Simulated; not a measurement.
**HSE06/cc-pVTZ run of ClF (chlorine monofluoride)**

Aim: the energy change on altering one bond length of ClF (chlorine monofluoride) at HSE06/cc-pVTZ, from 2 runs. 

Program for the calculation: unnamed code.

**Experimental background.**

These values for the free ClF molecule come from reference works and suit a general check of a calculation better than a fine test.

The equilibrium Cl–F distance is given as $1.63$ Å [4], and a second compilation has $1.6281$ Å [5]. The two agree on rounding, and the equilibrium distance can be set directly beside a computed energy minimum.

For the bond dissociation energy, the compiled values are $61.0$ kcal/mol at 298 K [1], $60.5$ kcal/mol [2] and $60.3$ kcal/mol [3], a span of $0.7$ kcal/mol. A static bond energy computed without spin-orbit coupling lies above the 0 K dissociation energy by roughly 2 kcal/mol, about half of it zero-point energy and half the spin-orbit lowering of the free atoms, while the 298 K enthalpy is itself roughly 1 kcal/mol above the 0 K value.

The formation enthalpies agree less well. At 298 K one compilation gives $-13.5$ kcal/mol [10] and another $-50.3$ kJ/mol [11], or about $-12$ kcal/mol; an old value for 0 K is $-12.12 \pm 0.6$ kcal/mol [9]. The quantity hardly changes between these temperatures, so all three can be compared. Taken with the well-known enthalpies of the free atoms, the 298 K bond energy implies about $-13$ kcal/mol, which favours the more negative figure; the other two are doubtful.

The dipole moment is $0.88$ D [4] or $0.89$ D [6], which tests the magnitude of a computed dipole to about a hundredth of a debye.

The quadrupole coupling constant $eqQ$ of $^{35}$Cl is $-146.0$ MHz [8], and the same magnitude appears unsigned in another compilation [7]. A computed field gradient at chlorine must first be converted with a nuclear quadrupole moment, whose adopted value affects the comparison.

Sources

[1] a printed reference work, on bond dissociation energies of gaseous molecules
[2] a printed reference work, on bond properties of heteronuclear diatomic molecules
[3] a printed reference work, on bond lengths and energies of heteronuclear diatomics
[4] a printed reference work, on bond lengths and dipole moments of small molecules
[5] a printed reference work, on bond force constants and lengths of diatomic molecules
[6] a printed reference work, on preparation and properties of halogen fluorides
[7] a printed reference work, on nuclear quadrupole coupling in diatomic halides
[8] a printed reference work, on nuclear quadrupole coupling constants in molecules
[9] a printed reference work, on enthalpies of formation of small gas molecules
[10] a printed reference work, on thermodynamic properties of gaseous interhalogen compounds
[11] a printed reference work, on standard thermodynamic properties of inorganic substances

This is context; the session makes no direct comparison.

## Step 1: The molecule

ClF has 2 atoms, charge 0, and is taken as a singlet. As SMILES, `FCl`. The shape is that of a PBE0-D4/def2-TZVP optimisation.

Bond lengths: F1–Cl2 1.620 Å.

## Step 2: A single-point energy at HSE06/cc-pVTZ

The input, molecule.yaml:

```yaml
crystal:
  periodic: [false, false, false]
  atoms:
    - {symbol: F, position_ang: [-0.000000, -0.000000, 0.031290]}
    - {symbol: Cl, position_ang: [0.000000, 0.000000, 1.650960]}
basis:
  gaussian: {orbitals: cc-pVTZ}
hamiltonian: {xc: hse06}
accuracy: high
output: {orbitals: {seedname: orbitals}}
```

Launch:

```sh
$ dft run molecule.yaml --threads 1 --pin off --max-ram 3480MiB --events-out events.jsonl --progress --plain --runs-dir runs
```

The program printed:

```text
Warning: RAYON_NUM_THREADS=1 ignored (pool sized by the plan → 1); use --threads N
Functional definition: HSE06
  name "HSE06"
  parameter a = 0.25
  parameter omega = 0.11/bohr
  exchange = pbe_x - a*pbe_x_sr(omega) + a*exact_x_sr(omega)
  correlation = pbe_c
881 factors; integrals over basis functions are off by at most 4.0e-9 eV
53 factors; integrals over basis functions are off by at most 1.2e-9 eV
mean field evaluation 1: about -15231.1697 eV, gradient 2.1e1 eV
mean field evaluation 2: about -15229.8791 eV, gradient 3.6e1 eV
mean field evaluation 4: about -15231.7643 eV, gradient 8.3e-1 eV
mean field evaluation 8: about -15231.7648 eV, gradient 1.4e-2 eV
mean field evaluation 16: about -15231.7648 eV, gradient 1.7e-7 eV
mean field -15231.76482167 eV, -559.7570327354 hartree, gradient 2.2e-8 eV, S^2 0.000000; 0 other end points of the search recorded, 0 dependent functions left out
reference -15231.76482329 eV, -559.7570327947 hartree; 13, 13 occupied and 51, 51 virtual orbitals, 881 factors
Total energy: -15231.76482329 eV, -559.7570327947 hartree
```

Run time: 1.9 s. Hardware: 1 thread of Arm Neoverse V2, shared host; peak memory 0.12 GiB.

## Step 3: The distorted shape at the same level

The input, run.yaml:

```yaml
crystal:
  periodic: [false, false, false]
  atoms:
    - symbol: F
      position_ang: [-0.000000, -0.000000, -0.454640]
    - symbol: Cl
      position_ang: [0.000000, 0.000000, 1.650960]
basis:
  gaussian:
    orbitals: cc-pVTZ
hamiltonian:
  xc: hse06
accuracy: high
output:
  orbitals: {seedname: orbitals}
```

Launch:

```sh
$ dft run run.yaml --threads 1 --pin off --max-ram 3480MiB --events-out events.jsonl --progress --plain --runs-dir runs
```

The program printed:

```text
Warning: RAYON_NUM_THREADS=1 ignored (pool sized by the plan → 1); use --threads N
Functional definition: HSE06
  name "HSE06"
  parameter a = 0.25
  parameter omega = 0.11/bohr
  exchange = pbe_x - a*pbe_x_sr(omega) + a*exact_x_sr(omega)
  correlation = pbe_c
840 factors; integrals over basis functions are off by at most 4.0e-9 eV
54 factors; integrals over basis functions are off by at most 1.3e-9 eV
mean field evaluation 1: about -15227.8079 eV, gradient 3.4e1 eV
mean field evaluation 2: about -15208.2694 eV, gradient 9.8e1 eV
mean field evaluation 4: about -15230.1035 eV, gradient 2.6e0 eV
mean field evaluation 8: about -15230.1196 eV, gradient 2.1e-1 eV
mean field evaluation 16: about -15230.1197 eV, gradient 3.4e-6 eV
mean field -15230.11967006 eV, -559.6965745287 hartree, gradient 2.4e-8 eV, S^2 0.000000; 0 other end points of the search recorded, 0 dependent functions left out
reference -15230.11967162 eV, -559.6965745860 hartree; 13, 13 occupied and 51, 51 virtual orbitals, 840 factors
Total energy: -15230.11967162 eV, -559.6965745860 hartree
```

Run time: 1.8 s. Hardware: 1 thread of Arm Neoverse V2, shared host; peak memory 0.12 GiB.

## Step 4: Outcome

Level: HSE06/cc-pVTZ.

| quantity | value |
| --- | --- |
| first shape: total energy | -559.75703 Eh |
| first shape: HOMO energy | -8.94 eV |
| first shape: LUMO energy | -3.23 eV |
| first shape: HOMO–LUMO gap | 5.71 eV |
| distorted shape: total energy | -559.69657 Eh |
| distorted shape: HOMO energy | -10.02 eV |
| distorted shape: LUMO energy | -7.12 eV |
| distorted shape: HOMO–LUMO gap | 2.90 eV |
| energy change with the F1–Cl2 bond stretched from 1.620 to 2.106 Å | 1.645 eV |

**Reading.** One bond (distorted shape) is far stretched, which a spin-restricted single reference describes badly; a broken-symmetry solution may lie lower. With the F1–Cl2 bond stretched from 1.620 to 2.106 Å the energy rises by 1.65 eV (159 kJ/mol). The first shape isn't relaxed at this level, so the change isn't measured from a minimum.
